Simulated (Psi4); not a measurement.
**BCl3 (boron trichloride) at B3LYP/def2-TZVP (sweep point 7)**

Aim: the vertical singlet–triplet gap of BCl3 (boron trichloride) at B3LYP/def2-TZVP (sweep point 7), from 2 runs. 

Program for the calculation: Psi4 1.11.

4 further runs of the same task are left out: 4 set aside as unsound or not needed.

**Experimental background.**

Boron trichloride is a planar, trigonal molecule (D₃h) in which three equal B–Cl σ bonds are supplemented by π donation from chlorine into the otherwise empty boron p orbital.

The bond length from gas electron diffraction is 1.742 Å [6]. An older compiled value, 1.72 ± 0.01 Å [5], is short against the modern distance of about 1.74 Å, and the diffraction value is to be preferred. Being averaged over vibration, the latter exceeds the equilibrium distance by some thousandths of an ångström, which matters at the precision quoted.

The π system and the chlorine lone pairs appear in compiled ultraviolet photoelectron data for the gas. The first ionisation, from the in-plane lone-pair orbital 1a₂′, has an adiabatic energy of 11.64 ± 0.02 eV and a vertical energy of 11.73 ± 0.01 eV [4]. For the band assigned to 1e″, the out-of-plane lone pairs, the corresponding energies are 12.19 ± 0.04 and 12.39 ± 0.02 eV [4]; this assignment is disputed, and another study gives the band to the in-plane orbital 3e′. The π-bonding orbital 1a₂″ follows at 14.22 ± 0.02 eV adiabatic and 14.42 ± 0.01 eV vertical [4]. The vertical energies are the ones to set beside a calculation that keeps the cation at the neutral geometry; the adiabatic ones call for a relaxed cation.

The strength of the bonds is reflected in the enthalpy of formation of the gas from the elements, compiled as −96.5 kcal/mol at 298 K [1, 2]. The value of −403.76 kJ/mol in another reference work [3] is the same figure in other units, so the three entries are best counted as one.

Sources

[1] a printed reference work, on thermochemical data for barium, beryllium, bismuth, boron compounds
[2] a printed reference work, on standard thermodynamic properties of inorganic and organic compounds
[3] a printed reference work, on standard thermodynamic data of inorganic and organic substances
[4] a printed reference work, on ultraviolet photoelectron ionization energies of small molecules
[5] a printed reference work, on bond lengths and angles of inorganic molecules
[6] a printed reference work, on gas-phase structures of small inorganic molecules

The runs below aren't set against these values.

### 1 Starting point

The species is BCl3 (4 atoms), meant as a singlet with charge 0. SMILES: `ClB(Cl)Cl`. Geometry: relaxed at GFN2-xTB.

Bond lengths: B1–Cl2 1.722 Å, B1–Cl3 1.723 Å, B1–Cl4 1.724 Å. Angles: Cl2–B1–Cl3 120.0°, Cl2–B1–Cl4 120.0°, Cl3–B1–Cl4 120.0°.

### 2 A single-point energy at B3LYP/def2-TZVP (sweep point 7)

job.dat reads:

```
memory 1.6 GB

molecule {
  0 1
  B      0.000530     0.000400     0.004030
  Cl     1.722160    -0.027500     0.011870
  Cl    -0.837250     1.505610    -0.018540
  Cl    -0.885440    -1.478510     0.002640
  symmetry c1
}

set basis def2-TZVP
set reference rks
set puream true
set scf_type pk
set dft_radial_points 150
set dft_spherical_points 974

energy_value, wavefunction = energy("b3lyp", return_wfn=True)
```

On the command line:

```bash
$ psi4 -i job.dat -o job.out -n 1
```

job.out:

```text
Psi4 1.11 release

   => Loading Basis Set <=

    Name: DEF2-TZVP
    Role: ORBITAL
    Keyword: BASIS

         ---------------------------------------------------------
                                   SCF
                              RKS Reference
                        1 Threads,   1525 MiB Core
         ---------------------------------------------------------

  ==> Geometry <==

    Molecular point group: c1
    Full point group: C1

    Geometry (in Angstrom), charge = 0, multiplicity = 1:

       Center              X                  Y                   Z               Mass
    ------------   -----------------  -----------------  -----------------  -----------------
         B            0.000639549804     0.000482679097     0.004862991904    11.009305360000
         CL           1.722269549804    -0.027417320903     0.012702991904    34.968852682000
         CL          -0.837140450196     1.505692679097    -0.017707008096    34.968852682000
         CL          -0.885330450196    -1.478427320903     0.003472991904    34.968852682000

  Running in c1 symmetry.

  Rotational constants: A =      0.10831  B =      0.10823  C =      0.05414 [cm^-1]
  Rotational constants: A =   3247.12328  B =   3244.67365  C =   1622.95200 [MHz]
  Nuclear repulsion =  232.068676989029029

  Charge       = 0
  Multiplicity = 1
  Electrons    = 56
  Nalpha       = 28
  Nbeta        = 28

  ==> Algorithm <==

  SCF Algorithm Type is PK.
  DIIS enabled.
  MOM disabled.
  Fractional occupation disabled.
  Guess Type is SAD.
  Energy threshold   = 1.00e-06
  Density threshold  = 1.00e-06
  Integral threshold = 1.00e-12

  ==> Primary Basis <==

  Basis Set: DEF2-TZVP
    Blend: DEF2-TZVP
    Number of shells: 50
    Number of basis functions: 142
    Number of Cartesian functions: 162
    Spherical Harmonics?: true
    Max angular momentum: 3

  ==> DFT Potential <==

   => LibXC <=

    Version 7.1.2

   => Composite Functional: B3LYP <=

    B3LYP Hyb-GGA Exchange-Correlation Functional

    Deriv               =              1
    GGA                 =           TRUE
    Meta                =          FALSE

    Exchange Hybrid     =           TRUE
    MP2 Hybrid          =          FALSE

   => Exchange Functionals <=

    0.0800   Slater exchange
    0.7200         Becke 88

   => Exact (HF) Exchange <=

    0.2000               HF

   => Correlation Functionals <=

    0.1900   Vosko, Wilk & Nusair (VWN5_RPA)
    0.8100   Lee, Yang & Parr

   => LibXC Density Thresholds  <==

    XC_HYB_GGA_XC_B3LYP:  1.00E-15

   => Molecular Quadrature <=

    Radial Scheme          =       TREUTLER
    Pruning Scheme         =           NONE
    Nuclear Scheme         =       TREUTLER

    Blocking Scheme        =         OCTREE
    BS radius alpha        =              1
    Pruning alpha          =              1
    Radial Points          =            150
    Spherical Points       =            974
    Total Points           =         548966
    Total Blocks           =           4008
    Max Points             =            256
    Max Functions          =            129
    Weights Tolerance      =       1.00E-15

  ==> Integral Setup <==

  Using in-core PK algorithm.
   Calculation information:
      Number of atoms:                   4
      Number of AO shells:              50
      Number of primitives:            101
      Number of atomic orbitals:       162
      Number of basis functions:       142

      Integral cutoff                 1.00e-12
      Number of threads:                 1

  Performing in-core PK
  Using 103093562 doubles for integral storage.
  We computed 662647 shell quartets total.
  Whereas there are 813450 unique shell quartets.

  ==> DiskJK: Disk-Based J/K Matrices <==

    J tasked:                  Yes
    K tasked:                  Yes
    wK tasked:                  No
    Memory [MiB]:             1029
    Schwarz Cutoff:          1E-12

  Cached 6.7% of DFT collocation blocks in 0.106 [GiB].

  Minimum eigenvalue in the overlap matrix is 1.3570815181E-03.
  Reciprocal condition number of the overlap matrix is 2.6202371816E-04.
    Using symmetric orthogonalization.

  ==> Pre-Iterations <==

  SCF Guess: Superposition of Atomic Densities via on-the-fly atomic UHF (no occupation information).

   -------------------------
    Irrep   Nso     Nmo
   -------------------------
     A        142     142
   -------------------------
    Total     142     142
   -------------------------

  ==> Iterations <==

                        Total Energy        Delta E     RMS |[F,P]|

   @RKS iter SAD: -1405.64399554034435   -1.40564e+03   0.00000e+00
   @RKS iter   1: -1405.57389194816665    7.01036e-02   3.79178e-03 DIIS/ADIIS
   @RKS iter   2: -1405.55449655386792    1.93954e-02   3.47653e-03 DIIS/ADIIS
   @RKS iter   3: -1405.65460538513707   -1.00109e-01   1.04681e-03 DIIS/ADIIS
   @RKS iter   4: -1405.66525230713364   -1.06469e-02   1.02491e-04 DIIS/ADIIS
   @RKS iter   5: -1405.66534937823531   -9.70711e-05   1.54128e-05 DIIS
   @RKS iter   6: -1405.66535155578731   -2.17755e-06   1.98401e-06 DIIS
   @RKS iter   7: -1405.66535160337571   -4.75884e-08   3.81977e-07 DIIS
  Energy and wave function converged.

  ==> Post-Iterations <==

   Electrons on quadrature grid:
      Ntotal   =   56.0000000000 ; deviation = -2.502e-11

    Orbital Energies [Eh]
    ---------------------

    Doubly Occupied:

       1A   -101.546145     2A   -101.546033     3A   -101.545888
       4A     -9.480689     5A     -9.480558     6A     -9.480389
       7A     -7.239732     8A     -7.239606     9A     -7.239442
      10A     -7.235531    11A     -7.235399    12A     -7.235229
      13A     -7.233576    14A     -7.233446    15A     -7.233279
      16A     -6.889010    17A     -0.903093    18A     -0.852212
      19A     -0.851907    20A     -0.534567    21A     -0.463776
      22A     -0.463653    23A     -0.418138    24A     -0.356826
      25A     -0.356778    26A     -0.351524    27A     -0.351335
      28A     -0.322011

    Virtual:

      29A     -0.065437    30A      0.028555    31A      0.053688
      32A      0.091870    33A      0.092112    34A      0.113616
      35A      0.113686    36A      0.117732    37A      0.234834
      38A      0.234904    39A      0.235027    40A      0.264410
      41A      0.264421    42A      0.329425    43A      0.329446
      44A      0.336249    45A      0.336256    46A      0.346830
      47A      0.349422    48A      0.399904    49A      0.400015
      50A      0.424378    51A      0.424402    52A      0.450157
      53A      0.450161    54A      0.557076    55A      0.569184
      56A      0.569369    57A      0.592631    58A      0.607180
      59A      0.688399    60A      0.688645    61A      0.696856
      62A      0.820433    63A      0.820630    64A      0.854586
      65A      0.892107    66A      0.925695    67A      0.926045
      68A      1.023796    69A      1.024366    70A      1.056744
      71A      1.168665    72A      1.168675    73A      1.561544
      74A      1.561758    75A      1.644798    76A      1.645188
      77A      1.652520    78A      1.684991    79A      1.704162
      80A      1.704418    81A      1.732457    82A      1.752391
      83A      1.752429    84A      1.768131    85A      1.771598
      86A      1.781899    87A      1.781979    88A      1.786362
      89A      1.786606    90A      1.834424    91A      1.882646
      92A      1.923703    93A      1.923715    94A      1.927689
      95A      1.927746    96A      2.035391    97A      2.045874
      98A      2.058008    99A      2.058174   100A      2.069750
     101A      2.069807   102A      2.086877   103A      2.087251
     104A      2.090370   105A      2.092090   106A      2.157273
     107A      2.191002   108A      2.191018   109A      2.237311
     110A      2.242243   111A      2.258242   112A      2.258422
     113A      2.450472   114A      2.450615   115A      2.484972
     116A      2.486101   117A      2.524796   118A      2.577697
     119A      2.577982   120A      2.778572   121A      2.864257
     122A      2.960165   123A      2.960809   124A      2.970116
     125A      2.970833   126A      3.235146   127A      3.236681
     128A      3.303999   129A      3.450829   130A     10.670633
     131A     10.677265   132A     10.677290   133A     10.742705
     134A     10.829061   135A     10.829303   136A     11.206371
     137A     11.206710   138A     11.229693   139A     14.374625
     140A     25.019139   141A     25.115940   142A     25.118372

    Final Occupation by Irrep:
              A
    DOCC [    28 ]
    NA   [    28 ]
    NB   [    28 ]

  @RKS Final Energy: -1405.66535160337571

   => Energetics <=

    Nuclear Repulsion Energy =            232.0686769890290293
    One-Electron Energy =               -2401.9012561741501486
    Two-Electron Energy =                 835.8035930857454332
    DFT Exchange-Correlation Energy =     -71.6363655039999117
    Empirical Dispersion Energy =           0.0000000000000000
    VV10 Nonlocal Energy =                  0.0000000000000000
    Total Energy =                      -1405.6653516033757114

Computation Completed

Properties will be evaluated at   0.000000,   0.000000,   0.000000 [a0]

Properties computed using the SCF density matrix

 Multipole Moments:

 ------------------------------------------------------------------------------------
     Multipole            Electronic (a.u.)      Nuclear  (a.u.)        Total (a.u.)
 ------------------------------------------------------------------------------------

 L = 1.  Multiply by 2.5417464519 to convert [e a0] to [Debye]
 Dipole X            :          0.0037128           -0.0004256            0.0032872
 Dipole Y            :          0.0024987           -0.0003212            0.0021775
 Dipole Z            :          0.0054496           -0.0032361            0.0022136
 Magnitude           :                                                    0.0045218

 ------------------------------------------------------------------------------------

	total time  =         17 seconds =       0.28 minutes

    Psi4 run time: 0:00:16.99
```

It took 18 s on 1 thread of Intel Xeon 6975P-C (Granite Rapids), shared host; peak memory 1.1 GiB.

(Continued in part 2 of 2.)
